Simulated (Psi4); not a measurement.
**InCl (SMILES [Cl][In]): MP2/def2-QZVP (density fitting, core potential, density fitting for correlation, sweep point 5)**

What is the vertical ionisation energy of InCl at MP2/def2-QZVP (density fitting, core potential, density fitting for correlation, sweep point 5)? 

The results are computed with Psi4 1.11.

**Experimental background.**

These values, all taken from reference works, describe free InCl in the gas phase, not solid indium(I) chloride. In the ¹Σ ground state the bond length is 2.4012 Å [4]. Microwave spectroscopy gives Bₑ = 0.1090580 cm⁻¹ for ¹¹⁵In³⁵Cl in the X ¹Σ⁺ state [3], which corresponds to the same bond length. The harmonic wavenumber ωₑ of that state, from electronic band spectra, is 317.4 cm⁻¹ [3], to be compared with a computed harmonic value. In the excited A ³Π₀⁺ state the bond is shorter and stiffer: band spectra give rₑ = 2.333 Å, Bₑ = 0.1155 cm⁻¹ and ωₑ = 340.3 cm⁻¹ [3].

The dissociation energy D₀ of ¹¹⁵In³⁵Cl is given as 428 kJ/mol [1] and, from thermochemical data with spectroscopic evidence, as 4.44 eV [3], which is the same energy in other units. Another compilation gives 435 kJ/mol for the bond strength [2]. The difference of 7 kJ/mol is smaller than the effect of spin-orbit coupling, which lowers the separated atoms, chiefly indium, more than the molecule. A calculation that omits it overestimates the dissociation energy by roughly 20 kJ/mol (0.2 eV), before any other error.

The first ionisation energy is listed as 9.51 eV, a value that its source marks as less certain [6], while photoelectron spectroscopy gives a vertical value of 9.75 eV [3]. The latter is the one to set beside an energy difference computed at the geometry of the neutral molecule. In the ultraviolet, molecular absorption spectrometry uses a wavelength of 267.2 nm [5].

Microwave spectroscopy gives nuclear quadrupole coupling constants e²Qq of −657 MHz at indium and −13.7 MHz at chlorine [7]. A second compilation lists 657.48 MHz for ¹¹⁵In [8], which matches the microwave result in magnitude but not in sign, and is best read as a magnitude. The chlorine coupling is far weaker than in a free chlorine atom, as expected for a strongly ionic bond.

Sources

[1] a printed reference work, on Group 13 diatomic hydrides and halides
[2] a printed reference work, on melting points, boiling points and bond dissociation energies
[3] a printed reference work, on spectroscopic constants of diatomic indium halides
[4] a printed reference work, on bond properties of heteronuclear diatomic molecules
[5] a printed reference work, on molecular absorption spectrometry of diatomic metal halides
[6] a printed reference work, on gas-phase ionization energies and ion thermochemistry of chlorine compounds
[7] a printed reference work, on nuclear quadrupole coupling in group III compounds
[8] a printed reference work, on nuclear quadrupole resonance data for metal compounds

The runs below aren't set against these values.

## 1. The structure to begin with

InCl has 2 atoms, charge 0, and is taken as a singlet. SMILES: `[Cl][In]`. Geometry: a GFN2-xTB relaxation, a rough one for these elements and not checked as a minimum.

Bond lengths: Cl1–In2 2.386 Å.

## 2. The energy at MP2/def2-QZVP (density fitting, core potential, density fitting for correlation, sweep point 5)

Contents of calc.py:

```python
import psi4

psi4.set_memory('1600 MB')
psi4.set_num_threads(1)
psi4.set_output_file('run.log', False)

m = psi4.geometry("""
0 1
Cl     0.000000     0.000000     0.000000
In     0.000000     0.000000     2.385660
symmetry c1
""")

psi4.set_options({
    'reference': 'rhf',
    'puream': True,
    'scf_type': 'df',
    'num_frozen_docc': 9,
})

e_tot, wfn = psi4.energy("mp2/def2-QZVP", return_wfn=True)
print('E =', round(e_tot, 9))
for k, v in sorted(psi4.core.scalar_variables().items()):
    print(f'{k:45s} {v:18.10f}')
```

Started as:

```bash
$ python calc.py
```

run.log:

```text
[...]
    !!!  WARNING: ECP capability is in beta. Please check occupations closely.  !!!
[...]
  Running in c1 symmetry.
[...]
  Nuclear repulsion =   79.188259940305812
[...]
  Multiplicity = 1
[...]
  Nalpha       = 19
  Nbeta        = 19
[...]
    Number of basis functions: 152
[...]
   @DF-RHF iter   1:  -648.74709494215404   -1.13527e+00   3.03822e-03 DIIS/ADIIS
[...]
   @DF-RHF iter  11:  -648.82521605690840   -1.71667e-11   5.16665e-09 DIIS
[...]
    Orbital Energies [Eh]
    ---------------------
    Doubly Occupied:
       1A   -104.781279     2A    -10.507458     3A     -7.973903
       4A     -7.973257     5A     -7.973257     6A     -5.395999
       7A     -3.651028     8A     -3.651028     9A     -3.645724
      10A     -1.064905    11A     -1.037628    12A     -1.037628
      13A     -1.032048    14A     -1.032048    15A     -0.997207
      16A     -0.506261    17A     -0.427818    18A     -0.427818
      19A     -0.337111
[...]
  @DF-RHF Final Energy:  -648.82521605690840
   => Energetics <=
    Nuclear Repulsion Energy =             79.1882599403058123
    One-Electron Energy =               -1129.1201410904927798
    Two-Electron Energy =                 401.1066650932784796
    Total Energy =                       -648.8252160569084026
[...]
 Multipole Moments:
 ------------------------------------------------------------------------------------
     Multipole            Electronic (a.u.)      Nuclear  (a.u.)        Total (a.u.)
 ------------------------------------------------------------------------------------
 L = 1.  Multiply by 2.5417464519 to convert [e a0] to [Debye]
 Dipole X            :          0.0000004            0.0000000            0.0000004
 Dipole Y            :         -0.0000000            0.0000000           -0.0000000
 Dipole Z            :         37.9592386          -36.6687104            1.2905282
 Magnitude           :                                                    1.2905282
[...]
```

The script printed:

```text
E = -649.488046624
CURRENT CORRELATION ENERGY                         -0.6628305675
CURRENT ENERGY                                   -649.4880466244
CURRENT REFERENCE ENERGY                         -648.8252160569
CUSTOM SCS-MP2 CORRELATION ENERGY                  -0.6076677367
CUSTOM SCS-MP2 TOTAL ENERGY                      -649.4328837936
DD SOLVATION ENERGY                                 0.0000000000
HF KINETIC ENERGY                                 533.0856122164
HF POTENTIAL ENERGY                             -1181.9108282733
HF TOTAL ENERGY                                  -648.8252160569
HF VIRIAL RATIO                                     2.2171126010
MP2 CORRELATION ENERGY                             -0.6628305675
MP2 DOUBLES ENERGY                                 -0.6628305675
MP2 OPPOSITE-SPIN CORRELATION ENERGY               -0.4462202472
MP2 SAME-SPIN CORRELATION ENERGY                   -0.2166103203
MP2 SINGLES ENERGY                                 -0.0000000000
MP2 TOTAL ENERGY                                 -649.4880466244
NUCLEAR REPULSION ENERGY                           79.1882599403
ONE-ELECTRON ENERGY                             -1129.1201410905
PCM POLARIZATION ENERGY                             0.0000000000
PE ENERGY                                           0.0000000000
SCF ITERATION ENERGY                             -648.8252160569
SCF ITERATIONS                                     11.0000000000
SCF TOTAL ENERGY                                 -648.8252160569
SCS-MP2 CORRELATION ENERGY                         -0.6076677367
SCS-MP2 TOTAL ENERGY                             -649.4328837936
TWO-ELECTRON ENERGY                               401.1066650933
```

Wall time 4.8 s (1 thread of Intel Xeon Platinum 8259CL at 2.50GHz (Skylake/Cascade Lake), shared host); peak memory 0.33 GiB.

## 3. The doublet cation at the same level

Contents of calc.py:

```python
import psi4

psi4.set_memory(1600000000)
psi4.set_num_threads(1)
psi4.core.set_output_file('output.dat', False)

mol = psi4.geometry("""
1 2
Cl     0.000000     0.000000     0.000000
In     0.000000     0.000000     2.385660
symmetry c1
""")

psi4.set_options({
    'basis': 'def2-QZVP',
    'reference': 'uhf',
    'puream': True,
    'scf_type': 'df',
    'num_frozen_docc': 9,
    'maxiter': 150,
})

e_tot, wfn = psi4.energy("mp2", return_wfn=True)
print('E =', round(e_tot, 9))
```

Started as:

```bash
$ python calc.py
```

output.dat:

```text
[...]
    !!!  WARNING: ECP capability is in beta. Please check occupations closely.  !!!
[...]
  Running in c1 symmetry.
[...]
  Nuclear repulsion =   79.188259940305812
[...]
  Multiplicity = 2
[...]
  Nalpha       = 19
  Nbeta        = 18
[...]
    Number of basis functions: 152
[...]
   @DF-UHF iter   1:  -648.44665728919085   -8.34830e-01   2.51983e-03 ADIIS/DIIS
[...]
   @DF-UHF iter  14:  -648.51381155849094   -3.20597e-11   7.41847e-09 DIIS
[...]
   @S^2 Observed:                7.896695396E-01
[...]
    Orbital Energies [Eh]
    ---------------------
    Alpha Occupied:
       1A   -105.043941     2A    -10.766893     3A     -8.242291
       4A     -8.230550     5A     -8.230550     6A     -5.682490
       7A     -3.936845     8A     -3.936845     9A     -3.932303
      10A     -1.341586    11A     -1.322785    12A     -1.322785
      13A     -1.318028    14A     -1.318028    15A     -1.266228
      16A     -0.770917    17A     -0.664390    18A     -0.664390
      19A     -0.627547
    Alpha Virtual:
      20A     -0.196301    21A     -0.196301    22A     -0.119150
      23A     -0.065632    24A     -0.044903    25A     -0.044903
[...]
  @DF-UHF Final Energy:  -648.51381155849094
   => Energetics <=
    Nuclear Repulsion Energy =             79.1882599403058123
    One-Electron Energy =               -1119.0219965990318087
    Two-Electron Energy =                 391.3199251002349115
    Total Energy =                       -648.5138115584909428
  UHF NO Occupations:
  HONO-2 :   17  A 1.9992018
  HONO-1 :   18  A 1.9816094
[...]
 Multipole Moments:
 ------------------------------------------------------------------------------------
     Multipole            Electronic (a.u.)      Nuclear  (a.u.)        Total (a.u.)
 ------------------------------------------------------------------------------------
 L = 1.  Multiply by 2.5417464519 to convert [e a0] to [Debye]
 Dipole X            :         -0.0000012            0.0000000           -0.0000012
 Dipole Y            :          0.0000002            0.0000000            0.0000002
 Dipole Z            :         38.1523676          -36.6687104            1.4836572
 Magnitude           :                                                    1.4836572
[...]
```

The script printed:

```text
E = -649.13062761
```

Run time: 5.4 s. Hardware: 1 thread of Intel Xeon Platinum 8259CL at 2.50GHz (Skylake/Cascade Lake), shared host; peak memory 0.33 GiB.

## 4. What came out

Level: MP2/def2-QZVP (density fitting, core potential, density fitting for correlation, sweep point 5), 9 core orbitals frozen.

| quantity | value |
| --- | --- |
| singlet InCl: total energy | -649.48805 Eh |
| singlet InCl: HOMO energy (Hartree–Fock orbitals) | -9.17 eV |
| singlet InCl: LUMO energy (Hartree–Fock orbitals) | 0.38 eV |
| singlet InCl: HOMO–LUMO gap (Hartree–Fock orbitals) | 9.56 eV |
| singlet InCl: correlation energy (9 core orbitals frozen) | -662.8 mEh |
| doublet cation: total energy | -649.13063 Eh |
| doublet cation: HOMO energy (Hartree–Fock orbitals) (highest over α and β) | -17.08 eV |
| doublet cation: LUMO energy (Hartree–Fock orbitals) (lowest over α and β) | -7.80 eV |
| doublet cation: correlation energy (9 core orbitals frozen) | -616.8 mEh |
| doublet cation: ⟨S²⟩ of the reference determinant | 0.790 |
| vertical ionisation energy (to the doublet cation) | 9.726 eV |

What this shows: The vertical ionisation energy comes to 9.73 eV (938 kJ/mol).
